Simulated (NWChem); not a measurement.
**triplet F2 at 6 levels**

Aim: a comparison of 6 runs (UPBE0/cc-pVTZ, U-wB97X/cc-pVTZ, UBLYP/cc-pVTZ, UCAM-B3LYP/cc-pVTZ, UM06-L/cc-pVTZ, UPBE/cc-pVTZ) of triplet F2. 

The calculation is run with NWChem 7.3.0.

2 further runs of the same task are left out: 2 set aside as unsound or not needed.

**Experimental background.**

The values below, for gaseous F₂ in its electronic ground state, are compiled in reference works and serve as a guide rather than as fine tests. The bond dissociation energy is given as 37.8 kcal/mol at 298 K [1], 156 kJ/mol [3] and 1.66 eV [2]. The last exceeds the usual zero-kelvin value of 1.60 eV by about the zero-point energy. A static calculation without spin–orbit coupling gives a well deeper than the zero-kelvin dissociation energy by about 0.09 eV: some 0.06 eV is zero-point energy, and 0.03 eV comes from the spin–orbit lowering of the two separated atoms. The dissociation enthalpy at 298 K lies about 0.04 eV above the zero-kelvin value.

The equilibrium bond length is 1.4119 Å from Raman spectroscopy [4], also listed as 1.41 Å [2]. An old value of 1.435 Å [5] is too long. The rotational constant, 0.89 cm⁻¹ [9], agrees with the shorter distance; the longer one would give about 0.86 cm⁻¹.

For the stretching vibration, the harmonic constant is 916.6 cm⁻¹ [2], and this is the number to set beside a harmonic calculation. An older value of 892 cm⁻¹ [8] lies near the observed fundamental, which anharmonicity places some 20 cm⁻¹ below the harmonic constant.

The first ionisation energy is 15.686 eV [2] or, rounded, 15.7 eV [6]; an old value of 15.83 eV [7] is high against the usual 15.7 eV. The electron affinity is 2.96 eV [10], an older value slightly below the usual 3.0–3.1 eV. It is to be compared with a calculation in which the anion is relaxed to its own, much longer bond length. The polarizability volume is 1.3 Å³ [11], a rounded older value.

Sources

[1] a printed reference work, on bond dissociation energies of gaseous molecules
[2] a printed reference work, on atomic polarizabilities and spectroscopic constants of diatomic molecules
[3] a printed reference work, on preparation and properties of halogen fluorides
[4] a printed reference work, on bond lengths and angles of gas-phase inorganic molecules
[5] a printed reference work, on semiempirical orbital calculations compared with observed diatomic molecules
[6] a printed reference work, on Hartree-Fock wave functions of diatomic molecules
[7] a printed reference work, on ionisation energies of atoms and small molecules
[8] a printed reference work, on real-space finite-difference calculations of diatomic molecules
[9] a printed reference work, on rotational energy levels and spectroscopy of linear molecules
[10] a printed reference work, on molecular dipole moments, polarizabilities and electron affinities
[11] a printed reference work, on intermolecular forces, dipole moments and molecular polarizabilities

The runs below aren't set against these values.

## Step 1: The molecule

F2 has 2 atoms, charge 0, and is taken as a triplet. As SMILES of the parent species, `FF`. The shape is that of a PBE0-D4/def2-TZVP optimisation. That shape belongs to the parent species and isn't relaxed for this state.

Bond lengths: F1–F2 1.376 Å.

## Step 2: The energy at UPBE0/cc-pVTZ (run 1)

The input, run.py:

```python
from ase import Atoms
from ase.calculators.nwchem import NWChem

system = Atoms(['F', 'F'], positions=[
    [-0.583900, 0.212400, -0.295000],
    [0.583900, -0.212400, 0.295000],
])

calc = NWChem(
    label='f2',
    theory='dft',
    memory='2200 mb',
    basis='cc-pVTZ',
    basispar='spherical bse',
    dft={'xc': 'pbe0', 'mult': '3', 'grid': 'xfine', 'convergence': 'energy 1e-08', 'iterations': '100', 'mulliken': None, 'print': 'low'},
    task='energy',
)
system.calc = calc

print(f"energy = {system.get_potential_energy():.6f} eV")
```

On the command line:

```sh
$ export ASE_NWCHEM_COMMAND="nwchem PREFIX.nwi > PREFIX.nwo"
$ python run.py
```

Log:

```text
energy = -5422.347243 eV
```

The calculator wrote f2.nwi:

```
title "f2"

permanent_dir f2

scratch_dir f2

start f2

geometry units angstrom nocenter noautosym noautoz
  F  -5.8389999999999997e-01 2.1240000000000001e-01 -2.9499999999999998e-01
  F  5.8389999999999997e-01 -2.1240000000000001e-01 2.9499999999999998e-01
end

memory 2200 mb

basis spherical bse noprint
   * library cc-pVTZ
end

dft
  xc pbe0
  mult 3
  grid xfine
  convergence energy 1e-08
  iterations 100
  mulliken
  print low
end

task dft energy
```

f2.nwo:

```text
Northwest Computational Chemistry Package (NWChem) 7.3.0
             --------------------------------------------------------

           Job information
           ---------------

    nwchem branch   = 7.3.0
    use scalapack   = T
    input           = f2.nwi
    prefix          = f2.
    data base       = f2/f2.db
    status          = startup
    nproc           =        1

           Memory information
           ------------------

[... 5 lines left out ...]
    hardfail = no
[... 33 lines left out ...]
            Nuclear Dipole moment (a.u.)
[... 51 lines left out ...]
         Total DFT energy =     -199.267587417844
[... 1 line left out ...]
           Coulomb energy =      130.565790979509
[... 1 line left out ...]
 Nuclear repulsion energy =       31.159453005178
[... 32 lines left out ...]
     ------------------------------------------
      Spin Density - Lowdin Population Analysis
     ------------------------------------------

    Atom       Charge   Shell Charges
 -----------   ------   -------------------------------------------------------
    1 F    9     1.00  -0.00  0.02  0.03 -0.01  0.41  0.45  0.08  0.00  0.03  0.00
    2 F    9     1.00  -0.00  0.02  0.03 -0.01  0.41  0.45  0.08  0.00  0.03  0.00

     --------------------------
     Expectation value of S2:
     --------------------------
      <S2> =      2.0077 (Exact =     2.0000)

 Task  times  cpu:        8.6s     wall:        8.6s
 Total times  cpu:        8.6s     wall:        8.6s
```

It took 11 s on 1 thread of Intel Xeon Platinum 8259CL at 2.50GHz (Skylake/Cascade Lake), shared host; peak memory 0.11 GiB.

## Step 3: A single-point energy at U-wB97X/cc-pVTZ (run 2)

The input, f2.xyz:

```xyz
2
F2
F     -0.583900     0.212400    -0.295000
F      0.583900    -0.212400     0.295000
```

The input, run.py:

```python
from ase.io import read
from ase.calculators.nwchem import NWChem

atoms = read('f2.xyz')

calc = NWChem(
    label='f2',
    theory='dft',
    memory='2200 mb',
    basis='cc-pVTZ',
    basispar='spherical bse',
    dft={'xc': 'wb97x', 'mult': '3', 'grid': 'xfine', 'convergence': 'energy 1e-08', 'iterations': '100', 'mulliken': None},
    task='energy',
)
atoms.calc = calc

print("Total energy (eV):", round(atoms.get_potential_energy(), 6))
```

On the command line:

```sh
$ export ASE_NWCHEM_COMMAND="nwchem PREFIX.nwi > PREFIX.nwo"
$ python run.py
```

Log:

```text
Total energy (eV): -5426.166092
```

The calculator wrote f2.nwi:

```
title "f2"

permanent_dir f2

scratch_dir f2

start f2

geometry units angstrom nocenter noautosym noautoz
  F  -5.8389999999999997e-01 2.1240000000000001e-01 -2.9499999999999998e-01
  F  5.8389999999999997e-01 -2.1240000000000001e-01 2.9499999999999998e-01
end

memory 2200 mb

basis spherical bse noprint
   * library cc-pVTZ
end

dft
  xc wb97x
  mult 3
  grid xfine
  convergence energy 1e-08
  iterations 100
  mulliken
end

task dft energy
```

f2.nwo:

```text
Northwest Computational Chemistry Package (NWChem) 7.3.0
             --------------------------------------------------------

           Job information
           ---------------

    nwchem branch   = 7.3.0
    use scalapack   = T
    input           = f2.nwi
    prefix          = f2.
    data base       = f2/f2.db
    status          = startup
    nproc           =        1

           Memory information
           ------------------

[... 5 lines left out ...]
    hardfail = no
[... 33 lines left out ...]
            Nuclear Dipole moment (a.u.)
[... 46 lines left out ...]
          Convergence on density requested:  1.00D-05
[... 30 lines left out ...]
          Convergence aids based upon iterative change in
[... 29 lines left out ...]
 2-e energy   =     110.993242
[... 56 lines left out ...]
           Coulomb energy =      130.580110526474
[... 439 lines left out ...]
                     DFT Final Beta Molecular Orbital Analysis
[... 507 lines left out ...]
     Multipole analysis of the density
     ---------------------------------

     L   x y z        total         alpha         beta         nuclear
     -   - - -        -----         -----         ----         -------
     0   0 0 0     -0.000000    -10.000000     -8.000000     18.000000

     1   1 0 0     -0.000000     -0.000000     -0.000000      0.000000
[... 8 lines of this table left out ...]
     2   0 0 2     -6.746769     -6.915192     -5.425470      5.593894

 Task  times  cpu:       33.6s     wall:       33.6s
 Total times  cpu:       33.6s     wall:       33.6s
```

Run time: 35 s. Hardware: 1 thread of Intel Xeon Platinum 8259CL at 2.50GHz (Skylake/Cascade Lake), shared host; peak memory 0.11 GiB.

Run 3 isn't shown in full; the table further down has it.

## Step 4: A single-point energy at UCAM-B3LYP/cc-pVTZ (run 4)

The input, run.py:

```python
from ase import Atoms
from ase.calculators.nwchem import NWChem

mol = Atoms(['F', 'F'], positions=[
    [-0.583900, 0.212400, -0.295000],
    [0.583900, -0.212400, 0.295000],
])

calc = NWChem(
    label='sp',
    theory='dft',
    memory='2200 mb',
    basis='cc-pVTZ',
    basispar='spherical bse',
    dft={'xc': 'xcamb88 1.00 lyp 0.81 vwn_5 0.19 hfexch 1.00', 'cam': '0.33 cam_alpha 0.19 cam_beta 0.46', 'mult': '3', 'grid': 'xfine', 'convergence': 'energy 1e-08', 'direct': None, 'iterations': '100', 'mulliken': None},
    task='energy',
)
mol.calc = calc

print("Total energy (eV):", round(mol.get_potential_energy(), 6))
```

On the command line:

```sh
$ export ASE_NWCHEM_COMMAND="nwchem PREFIX.nwi > PREFIX.nwo"
$ python run.py
```

Log:

```text
Total energy (eV): -5426.253803
```

The calculator wrote sp.nwi:

```
title "sp"

permanent_dir sp

scratch_dir sp

start sp

geometry units angstrom nocenter noautosym noautoz
  F  -5.8389999999999997e-01 2.1240000000000001e-01 -2.9499999999999998e-01
  F  5.8389999999999997e-01 -2.1240000000000001e-01 2.9499999999999998e-01
end

memory 2200 mb

basis spherical bse noprint
   * library cc-pVTZ
end

dft
  xc xcamb88 1.00 lyp 0.81 vwn_5 0.19 hfexch 1.00
  cam 0.33 cam_alpha 0.19 cam_beta 0.46
  mult 3
  grid xfine
  convergence energy 1e-08
  direct
  iterations 100
  mulliken
end

task dft energy
```

sp.nwo:

```text
Northwest Computational Chemistry Package (NWChem) 7.3.0
             --------------------------------------------------------

           Job information
           ---------------

    nwchem branch   = 7.3.0
    use scalapack   = T
    input           = sp.nwi
    prefix          = sp.
    data base       = sp/sp.db
    status          = startup
    nproc           =        1

           Memory information
           ------------------

[... 5 lines left out ...]
    hardfail = no
[... 33 lines left out ...]
            Nuclear Dipole moment (a.u.)
[... 46 lines left out ...]
          Convergence on density requested:  1.00D-05
[... 30 lines left out ...]
          Convergence aids based upon iterative change in
[... 29 lines left out ...]
 2-e energy   =     110.993242
[... 56 lines left out ...]
           Coulomb energy =      130.563864428685
[... 437 lines left out ...]
                     DFT Final Beta Molecular Orbital Analysis
[... 507 lines left out ...]
     Multipole analysis of the density
     ---------------------------------

     L   x y z        total         alpha         beta         nuclear
     -   - - -        -----         -----         ----         -------
     0   0 0 0     -0.000000    -10.000000     -8.000000     18.000000

     1   1 0 0      0.000000      0.000000      0.000000      0.000000
[... 8 lines of this table left out ...]
     2   0 0 2     -6.773747     -6.937114     -5.430526      5.593894

 Task  times  cpu:       20.6s     wall:       20.6s
 Total times  cpu:       20.6s     wall:       20.6s
```

Run time: 23 s. Hardware: 1 thread of Intel Xeon Platinum 8259CL at 2.50GHz (Skylake/Cascade Lake), shared host; peak memory 0.11 GiB.

Run 5 isn't shown in full; the table further down has it.

## Step 5: A single-point energy at UPBE/cc-pVTZ (run 6)

The input, run.py:

```python
from ase import Atoms
from ase.calculators.nwchem import NWChem

atoms = Atoms(['F', 'F'], positions=[
    [-0.583900, 0.212400, -0.295000],
    [0.583900, -0.212400, 0.295000],
])

calc = NWChem(
    label='job',
    theory='dft',
    memory='2200 mb',
    basis='cc-pVTZ',
    basispar='spherical bse',
    dft={'xc': 'xpbe96 cpbe96', 'mult': '3', 'grid': 'xfine', 'convergence': 'energy 1e-08', 'iterations': '100', 'mulliken': None},
    task='energy',
)
atoms.calc = calc

print("Total energy (eV):", round(atoms.get_potential_energy(), 6))
```

On the command line:

```sh
$ export ASE_NWCHEM_COMMAND="nwchem PREFIX.nwi > PREFIX.nwo"
$ python run.py
```

Log:

```text
Total energy (eV): -5422.722871
```

The calculator wrote job.nwi:

```
title "job"

permanent_dir job

scratch_dir job

start job

geometry units angstrom nocenter noautosym noautoz
  F  -5.8389999999999997e-01 2.1240000000000001e-01 -2.9499999999999998e-01
  F  5.8389999999999997e-01 -2.1240000000000001e-01 2.9499999999999998e-01
end

memory 2200 mb

basis spherical bse noprint
   * library cc-pVTZ
end

dft
  xc xpbe96 cpbe96
  mult 3
  grid xfine
  convergence energy 1e-08
  iterations 100
  mulliken
end

task dft energy
```

job.nwo:

```text
Northwest Computational Chemistry Package (NWChem) 7.3.0
             --------------------------------------------------------

           Job information
           ---------------

    nwchem branch   = 7.3.0
    use scalapack   = T
    input           = job.nwi
    prefix          = job.
    data base       = job/job.db
    status          = startup
    nproc           =        1

           Memory information
           ------------------

[... 5 lines left out ...]
    hardfail = no
[... 33 lines left out ...]
            Nuclear Dipole moment (a.u.)
[... 46 lines left out ...]
          Convergence on density requested:  1.00D-05
[... 22 lines left out ...]
          Convergence aids based upon iterative change in
[... 29 lines left out ...]
 2-e energy   =     110.993242
[... 55 lines left out ...]
           Coulomb energy =      130.530081866877
[... 437 lines left out ...]
                     DFT Final Beta Molecular Orbital Analysis
[... 507 lines left out ...]
     Multipole analysis of the density
     ---------------------------------

     L   x y z        total         alpha         beta         nuclear
     -   - - -        -----         -----         ----         -------
     0   0 0 0     -0.000000    -10.000000     -8.000000     18.000000

     1   1 0 0      0.000000      0.000000      0.000000      0.000000
[... 8 lines of this table left out ...]
     2   0 0 2     -6.767079     -6.974962     -5.386011      5.593894

 Task  times  cpu:       12.5s     wall:       12.5s
 Total times  cpu:       12.5s     wall:       12.5s
```

Wall time 14 s (1 thread of Intel Xeon Platinum 8259CL at 2.50GHz (Skylake/Cascade Lake), shared host); peak memory 0.11 GiB.

## Step 6: The series

```csv
run,level,energy (Eh),⟨S²⟩,wall time
1,UPBE0/cc-pVTZ,-199.267587,2.008,11 s
2,U-wB97X/cc-pVTZ,-199.407928,2.007,35 s
3,UBLYP/cc-pVTZ,-199.457854,2.004,15 s
4,UCAM-B3LYP/cc-pVTZ,-199.411151,2.007,23 s
5,UM06-L/cc-pVTZ,-199.421876,2.009,21 s
6,UPBE/cc-pVTZ,-199.281391,2.003,14 s
```

## Step 7: Summary of results

| quantity | value |
| --- | --- |
| run 6: total energy | -199.28139 Eh |
| run 6: dipole moment | 0.00 D |
| run 6: HOMO energy (highest over α and β) | -5.16 eV |
| run 6: ⟨S²⟩ | 2.003 |

What this shows: Totals of different functionals can't be ranked against each other. All runs together took 2 min, the longest 35 s.
